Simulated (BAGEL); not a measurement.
**BCl3 (boron trichloride) at RI-MP2/6-311+G(d,p) (density fitting with tzvpp-jkfit)**

Aim: the energy change on altering one bond length of BCl3 (boron trichloride) at RI-MP2/6-311+G** (density fitting with tzvpp-jkfit), from 2 runs. 

The results are computed with BAGEL 1.2.2.

1 further run of the same task is left out (it didn't finish).

**What is known from experiment.**

Boron trichloride is a planar, trigonal molecule (D₃h) in which three equal B–Cl σ bonds are supplemented by π donation from chlorine into the otherwise empty boron p orbital.

The bond length from gas electron diffraction is 1.742 Å [6]. An older compiled value, 1.72 ± 0.01 Å [5], is short against the modern distance of about 1.74 Å, and the diffraction value is to be preferred. Being averaged over vibration, the latter exceeds the equilibrium distance by some thousandths of an ångström, which matters at the precision quoted.

The π system and the chlorine lone pairs appear in compiled ultraviolet photoelectron data for the gas. The first ionisation, from the in-plane lone-pair orbital 1a₂′, has an adiabatic energy of 11.64 ± 0.02 eV and a vertical energy of 11.73 ± 0.01 eV [4]. For the band assigned to 1e″, the out-of-plane lone pairs, the corresponding energies are 12.19 ± 0.04 and 12.39 ± 0.02 eV [4]; this assignment is disputed, and another study gives the band to the in-plane orbital 3e′. The π-bonding orbital 1a₂″ follows at 14.22 ± 0.02 eV adiabatic and 14.42 ± 0.01 eV vertical [4]. The vertical energies are the ones to set beside a calculation that keeps the cation at the neutral geometry; the adiabatic ones call for a relaxed cation.

The strength of the bonds is reflected in the enthalpy of formation of the gas from the elements, compiled as −96.5 kcal/mol at 298 K [1, 2]. The value of −403.76 kJ/mol in another reference work [3] is the same figure in other units, so the three entries are best counted as one.

Sources

[1] a printed reference work, on thermochemical data for barium, beryllium, bismuth, boron compounds
[2] a printed reference work, on standard thermodynamic properties of inorganic and organic compounds
[3] a printed reference work, on standard thermodynamic data of inorganic and organic substances
[4] a printed reference work, on ultraviolet photoelectron ionization energies of small molecules
[5] a printed reference work, on bond lengths and angles of inorganic molecules
[6] a printed reference work, on gas-phase structures of small inorganic molecules

The runs below aren't set against these values.

## 1. The molecule

BCl3 has 4 atoms, charge 0, and is taken as a singlet. As SMILES, `ClB(Cl)Cl`. The coordinates come from a GFN2-xTB relaxation.

Bond lengths: B1–Cl2 1.722 Å, B1–Cl3 1.723 Å, B1–Cl4 1.724 Å. Angles: Cl2–B1–Cl3 120.0°, Cl2–B1–Cl4 120.0°, Cl3–B1–Cl4 120.0°.

## 2. Energy and gradient at RI-MP2/6-311+G(d,p) (density fitting with tzvpp-jkfit)

job.json

```json
{ "bagel": [

{
  "title": "molecule",
  "basis": "6-311+gss.json",
  "df_basis": "tzvpp-jkfit",
  "angstrom": true,
  "geometry": [
    { "atom": "B", "xyz": [       0.000530,       0.000400,       0.004030 ] },
    { "atom": "Cl", "xyz": [       1.722160,      -0.027500,       0.011870 ] },
    { "atom": "Cl", "xyz": [      -0.837250,       1.505610,      -0.018540 ] },
    { "atom": "Cl", "xyz": [      -0.885440,      -1.478510,       0.002640 ] }
  ]
},

{
  "title": "force",
  "method": [
    { "title": "mp2", "frozen": false }
  ]
}

]}
```

The basis set 6-311+G** is read from a file made from the Basis Set Exchange's data (not shown).

The run is started by

```bash
$ BAGEL_NUM_THREADS=1 BAGEL job.json > job.out
```

The program printed:

```text
* using 1 threads per process

  ===============================================================
  ===============================================================

  *** Geometry ***

  { "atom" : "B", "xyz" : [      0.001002,      0.000756,      0.007616 ] },
  { "atom" : "Cl", "xyz" : [      3.254411,     -0.051967,      0.022431 ] },
  { "atom" : "Cl", "xyz" : [     -1.582173,      2.845191,     -0.035036 ] },
  { "atom" : "Cl", "xyz" : [     -1.673239,     -2.793979,      0.004989 ] },

  Number of auxiliary basis functions:      459

  Since a DF basis is specified, we compute 2- and 3-index integrals:
    o Being stored without compression. Storage requirement is 0.046 GB

  Number of basis functions:      112
  Number of electrons      :       56

    * METHOD: MOLECULE                             0.22

  The gradients will be computed analytically.

  *** RHF ***

  === Nuclear Repulsion ===
   232.0686769890

      * DIIS with orbital gradients will be used.

  === RHF iteration (6-311+gss.json) ===
      0      -1403.23784680          0.01197992           0.10
      1      -1403.31564667          0.00655953           0.10
      2      -1403.33736366          0.00116911           0.10
      3      -1403.33843814          0.00028244           0.10
      4      -1403.33850876          0.00004905           0.10
      5      -1403.33851260          0.00001135           0.10
      6      -1403.33851278          0.00000200           0.09
      7      -1403.33851279          0.00000036           0.10
      8      -1403.33851279          0.00000007           0.10
      9      -1403.33851279          0.00000002           0.10
     10      -1403.33851279          0.00000000           0.09
    * SCF iteration converged.

    * Permanent dipole moment:
           (   -0.003665,    -0.002447,    -0.004001) a.u.

  === DF-MP2 calculation ===

      MP2 correlation energy:   -0.6686253501

    * Permanent dipole moment: MP2 unrelaxed
           (   -0.003627,    -0.002417,    -0.003580) a.u.

  === Z-vector iteration ===

      0     0.00032964128363           0.03
      1     0.00010529321810           0.03
      2     0.00002578891081           0.03
      3     0.00000506646000           0.03
      4     0.00000081211082           0.03
      5     0.00000016202138           0.03
      6     0.00000003028534           0.03
      7     0.00000000427500           0.03

    * Permanent dipole moment: MP2 relaxed
           (   -0.003562,    -0.002357,    -0.002261) a.u.

  * Nuclear energy gradient

    o Atom   0
        x          0.0006948056
        y          0.0004617155
        z          0.0007908721
    o Atom   1
        x         -0.0102500927
        y          0.0001658852
        z         -0.0003404272
    o Atom   2
        x          0.0047831692
        y         -0.0085808155
        z         -0.0001647893
    o Atom   3
        x          0.0047721178
        y          0.0079532148
        z         -0.0002856557

    * METHOD: FORCE                                5.33

  ===============================================================
```

It took 5.7 s on 1 thread of Arm Neoverse V1, shared host; peak memory 0.31 GiB.

## 3. The distorted shape, same level

input.json

```json
{ "bagel" : [

{
  "title" : "molecule",
  "basis" : "6-311+gss.json",
  "df_basis" : "tzvpp-jkfit",
  "angstrom" : true,
  "geometry" : [
    { "atom" : "B", "xyz" : [       0.443528,       0.739876,       0.004725 ] },
    { "atom" : "Cl", "xyz" : [       2.165158,       0.711976,       0.012565 ] },
    { "atom" : "Cl", "xyz" : [      -0.394252,       2.245086,      -0.017845 ] },
    { "atom" : "Cl", "xyz" : [      -0.885440,      -1.478510,       0.002640 ] }
  ]
},

{
  "title" : "force",
  "method" : [
    { "title" : "mp2", "frozen" : false }
  ]
}

]}
```

The basis set 6-311+G** is read from a file made from the Basis Set Exchange's data (not shown).

The run is started by

```bash
$ BAGEL_NUM_THREADS=1 BAGEL input.json > input.out
```

The program printed:

```text
* using 1 threads per process

  ===============================================================
  ===============================================================

  *** Geometry ***

  { "atom" : "B", "xyz" : [      0.838146,      1.398163,      0.008929 ] },
  { "atom" : "Cl", "xyz" : [      4.091556,      1.345440,      0.023744 ] },
  { "atom" : "Cl", "xyz" : [     -0.745028,      4.242598,     -0.033722 ] },
  { "atom" : "Cl", "xyz" : [     -1.673239,     -2.793979,      0.004989 ] },

  Number of auxiliary basis functions:      459

  Since a DF basis is specified, we compute 2- and 3-index integrals:
    o Being stored without compression. Storage requirement is 0.046 GB

  Number of basis functions:      112
  Number of electrons      :       56

    * METHOD: MOLECULE                             0.22

  The gradients will be computed analytically.

  *** RHF ***

  === Nuclear Repulsion ===
   202.3215014420

      * DIIS with orbital gradients will be used.

  === RHF iteration (6-311+gss.json) ===
      0      -1403.04586835          0.01570791           0.10
      1      -1403.14688844          0.01211441           0.10
      2      -1403.22924461          0.00132489           0.10
      3      -1403.23122661          0.00033387           0.10
      4      -1403.23138697          0.00010570           0.10
      5      -1403.23141221          0.00003669           0.10
      6      -1403.23141518          0.00001145           0.09
      7      -1403.23141541          0.00000365           0.09
      8      -1403.23141543          0.00000142           0.09
      9      -1403.23141544          0.00000050           0.09
     10      -1403.23141544          0.00000012           0.09
     11      -1403.23141544          0.00000004           0.09
     12      -1403.23141544          0.00000002           0.09
     13      -1403.23141544          0.00000001           0.09
    * SCF iteration converged.

    * Permanent dipole moment:
           (   -0.975478,    -1.624926,    -0.002674) a.u.

  === DF-MP2 calculation ===

      MP2 correlation energy:   -0.6694672825

    * Permanent dipole moment: MP2 unrelaxed
           (   -0.953118,    -1.587629,    -0.002095) a.u.

  === Z-vector iteration ===

      0     0.00044573798131           0.03
      1     0.00013705189697           0.03
      2     0.00003554367895           0.03
      3     0.00001146830919           0.03
      4     0.00000347429455           0.03
      5     0.00000090280460           0.03
      6     0.00000037526600           0.03
      7     0.00000007275675           0.03
      8     0.00000001551039           0.03
      9     0.00000000424355           0.03

    * Permanent dipole moment: MP2 relaxed
           (   -0.835631,    -1.391450,    -0.000655) a.u.

  * Nuclear energy gradient

    o Atom   0
        x          0.0153561642
        y          0.0249343987
        z          0.0007600675
    o Atom   1
        x          0.0144719264
        y          0.0149073533
        z         -0.0002567601
    o Atom   2
        x          0.0061067456
        y          0.0201392253
        z         -0.0003588717
    o Atom   3
        x         -0.0359348362
        y         -0.0599809772
        z         -0.0001444358

    * METHOD: FORCE                                5.65

  ===============================================================
```

It took 6 s on 1 thread of Arm Neoverse V1, shared host; peak memory 0.31 GiB.

## 4. What came out

At RI-MP2/6-311+G** (density fitting with tzvpp-jkfit):

| quantity | value |
| --- | --- |
| first shape: total energy | -1404.00714 Eh |
| first shape: dipole moment (of the density that the program reports) | 0.01 D |
| first shape: correlation energy | -668.6 mEh |
| first shape: largest force on an atom | 0.527 eV/Å |
| distorted shape: total energy | -1403.90088 Eh |
| distorted shape: dipole moment (of the density that the program reports) | 4.13 D |
| distorted shape: correlation energy | -669.5 mEh |
| distorted shape: largest force on an atom | 3.596 eV/Å |
| energy change with the B1–Cl4 bond stretched from 1.724 to 2.586 Å | 2.891 eV |

With the B1–Cl4 bond stretched from 1.724 to 2.586 Å the energy rises by 2.89 eV (279 kJ/mol). The first shape isn't relaxed at this level, so the change isn't measured from a minimum. The largest force (first shape) is 0.53 eV/Å: the shape isn't a stationary point for this species at this level.
